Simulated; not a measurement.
# TePb: forces, levels, charges and fields

One self-consistent run on TePb (a database structure at a slightly changed volume), nothing relaxed, to see its forces and stress, its levels, and how its atoms share the electrons.

Computed, not measured: unnamed code, DFT, PBE, no spin polarisation, plane waves, PAW.

### Step 1. The structure

It takes space group Fm-3m (No. 225, cubic). The conventional cell has a = 6.439 Å, b = 6.439 Å, c = 6.439 Å, α = 90.00°, β = 90.00°, γ = 90.00°. Around Pb (site symmetry m-3m) lie 6 Te at 3.22 Å. Around Te (site symmetry m-3m) lie 6 Pb at 3.22 Å.

The coordinates stand in the input below.

Its first density is an earlier solution for the same cell, read from a checkpoint.

### Step 2. Self-consistent run

input.yaml

```yaml
crystal:
  lattice:
    - [0.0, 3.219706, 3.219706]
    - [3.219706, 0.0, 3.219706]
    - [3.219706, 3.219706, 0.0]
  atoms:
    - { symbol: Pb, position: [0.0, 0.0, 0.0] }
    - { symbol: Te, position: [0.5, 0.5, 0.5] }
  symmetry: { tolerance: 0.0003 }
kpoints:
  mp_grid: { grid: [7, 7, 7], shift: [0, 0, 0] }
  band_path:
    path:
      - [0.0, 0.0, 0.0]
      - [0.5, 0.0, 0.5]
      - [0.625, 0.25, 0.625]
      - [0.375, 0.375, 0.75]
      - [0.0, 0.0, 0.0]
      - [0.5, 0.5, 0.5]
      - [0.5, 0.25, 0.75]
      - [0.5, 0.0, 0.5]
    npoints: 8
magnetization:
  spin_polarized: false
scf:
  occupations: { method: fermi_dirac }
  lower_state_search: "off"
  max_iter: 200
hamiltonian:
  pseudopotentials: { kind: paw }
  xc: pbe
basis:
  ecutwfc: 420
  fft_grid_basis: typed
output:
  forces: true
  stress: true
  eigenvalues: true
  bader: true
  populations: true
  elf: true
  write_potential: true
  volumetric_format: npy
  dos:
    e_range: [-12, 8]
    de: 0.05
    projected: { site_lists: { Pb: [Pb], Te: [Te] } }
checkpoint:
  read: saved_state
```

Before running it: what results should come out? Wanted: largest force; pressure; gap; Bader charges.

**Answer**, as computed:

| quantity | value |
| --- | --- |
| largest force | 0.000 eV/Å |
| pressure | 2.6 GPa |
| formation energy (elements from separate runs) | -0.39 eV/atom |
| gap (mesh and path) | 0.71 eV, direct |
| Bader charges | Pb +0.68, Te -0.68 e |

**Reading.** There is a gap of 0.71 eV, direct at the points sampled; within 0.7 eV of the edges the states project mainly on Te p (70 %), Pb s (14 %) and Pb p (13 %) below and Pb p (71 %) above. The run has no spin-orbit coupling, which matters for the gap with elements this heavy. Against the elements' reference phases (Pb fcc, Te trigonal tellurium; separate runs with the same functional) the formation energy is -0.39 eV per atom, so it holds against falling apart into elements. By Bader's partition Pb gives up most (+0.68 e) and Te takes most (-0.68 e), against the order of Pauling's electronegativities. At 2.6 GPa the cell is compressed and would expand.

Against the measured gap of TePb, 0.19 eV (direct; 4.2 K; a printed reference work, monograph), the calculated 0.71 eV is off by +272.6 %. The calculation is for zero temperature, without spin-orbit coupling, at a pressure of 2.6 GPa, and reads a Kohn-Sham gap on the points sampled.

Caveats: the mesh misses a band edge that the path finds.

**Sources of the measured values.**

A printed reference work, monograph reports, for a bulk crystal of TePb at 4.2 K: band gap 0.19 eV (direct).

The run behind this (2 atoms in its input) needed 14 s (wall time) on one thread (processor not recorded). The program was a development build.
